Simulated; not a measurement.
**ZnS (P6_3mc): calculation of the dielectric tensor and Born charges**

Wanted for ZnS (P6_3mc): a calculation of the dielectric tensor and Born charges.

All numbers are computed with the Python package of the program. Level of theory: DFT PBE+D4, plane waves, norm-conserving potentials.

**The experiment to reproduce.**

A printed reference work, monograph reports, for a bulk crystal of ZnS at 4 K: band gap 3.911 eV (direct).

The runs below are set against these values where they give the same quantity.

### 1 The structure

The structure is hexagonal, space group P6_3mc (No. 186). The conventional cell has a = 3.811 Å, b = 3.811 Å, c = 6.234 Å, α = 90.00°, β = 90.00°, γ = 120.00°. Around Zn (site symmetry 3m) lie 4 S at 2.31 to 2.40 Å. S (site symmetry 3m) has 4 Zn at 2.31 to 2.40 Å in its first shell of neighbours.

The script holds or builds the structure itself.

### 2 Script

File eps_zns.py:

```python
# -*- coding: utf-8 -*-
'''Response of ZnS to an electric field.'''

import warnings

import dft as az
import numpy as np


def main():
    warnings.simplefilter('ignore', az.DeckWarning)

    vectors = np.array([
        [3.811, 0.0, 0.0],
        [-1.9055, 3.300423, 0.0],
        [0.0, 0.0, 6.234],
    ])
    zns = (
        az.Lattice.of(vectors)
        .atom('Zn', [1 / 3, 2 / 3, 0.0])
        .atom('Zn', [2 / 3, 1 / 3, 0.5])
        .atom('S', [1 / 3, 2 / 3, 0.385])
        .atom('S', [2 / 3, 1 / 3, 0.885])
    )

    # an insulator: whole occupations
    setup = (
        zns.calculation()
        .functional('pbe', dispersion='d4')
        .pseudopotentials('nc')
        .kpoints(4, 4, 2)
        .mixing('broyden', preconditioner='local_kerker')
        .scf(algorithm='direct_min')
        .occupations('fixed')
        .dielectric()
    )
    result = setup.run(threads=1, backend='cpu')
    response = result.dielectric
    eps = np.asarray(response.eps_inf)

    print(f'mean eps_inf {np.trace(eps) / 3:.3f}, fraction of exact exchange 1/eps = {3 / np.trace(eps):.3f}')
    print(np.array2string(eps, precision=3, suppress_small=True))
    for site, z in zip(result.lattice.sites, response.zstar_e):
        print(f'{site.symbol:2s} Z* trace/3 = {np.trace(z) / 3:+.3f} e')
    print(f'charge neutrality missed by {response.zstar_sum_residual_pre_e:.4f} e before the sum rule')


if __name__ == '__main__':
    main()
```

### 3 Launch

On the command line:

```
python eps_zns.py
```

Standard output:

```text
mean eps_inf 5.885, fraction of exact exchange 1/eps = 0.170
[[ 5.865  0.    -0.   ]
 [ 0.     5.865  0.   ]
 [-0.     0.     5.926]]
Zn Z* trace/3 = +1.973 e
Zn Z* trace/3 = +1.973 e
S  Z* trace/3 = -1.973 e
S  Z* trace/3 = -1.973 e
charge neutrality missed by 0.0028 e before the sum rule
```

Wall time 6.6 min (1 thread of Arm Neoverse V1, shared host); peak memory 1.6 GiB.

### 4 The run's own record

From the engine's report, whether the script printed it or not:

```tsv
item	value
SCF cycles in all	12
k-points solved	14
plane waves	6827
bands	32
valence electrons	52
free energy (eV)	-11978.31724
Fermi level (eV)	7.406
lowest empty less highest filled level on the mesh, by band count (eV)	2.246
```

### 5 Dielectric response

Electronic dielectric tensor:

```
5.865 0.000 0.000
0.000 5.865 0.000
0.000 0.000 5.926
```

```tsv
atom	Z*xx	Z*yy	Z*zz
Zn1	1.937	1.937	2.046
Zn2	1.937	1.937	2.046
S3	-1.937	-1.937	-2.046
S4	-1.937	-1.937	-2.046
```

### 6 What came out

| quantity | value |
| --- | --- |
| free energy | -11978.3172 eV (-2994.5793 eV/atom) |
| gap on the mesh | 2.25 eV |
| electronic dielectric constant | 5.86 to 5.93 |
| largest mean Born charge | +1.97 e on Zn |

**Reading.** The mean electronic dielectric constant of 5.89 means a refractive index near 2.43 below the gap, with birefringence. The ions' share of the static constant isn't in it. On the mesh the gap is 2.25 eV; the true edges may lie between its points. A measured gap of ZnS is 3.911 eV (direct; 4 K; a printed reference work, monograph); the calculated 2.25 eV misses it by -42.6 %. Semilocal functionals underestimate gaps, which is the main cause of such a shortfall; excitons and temperature, left out, lower measured gaps and so can't explain it. Reading the output:
- Under fixed occupations the level called the Fermi level is the highest filled one on the SCF mesh; off the mesh a filled band can lie a little above it.
- Energy and stress may still move on a finer k-point mesh.
- Averages over directions belong to no single polarisation, least of all in layered crystals.
- Pressure is positive in compression.
- This is the electronic (clamped-ion) response; a semilocal gap that is too small tends to raise it. The typed mesh is that of the SCF; the response is solved on denser meshes that the run picks.
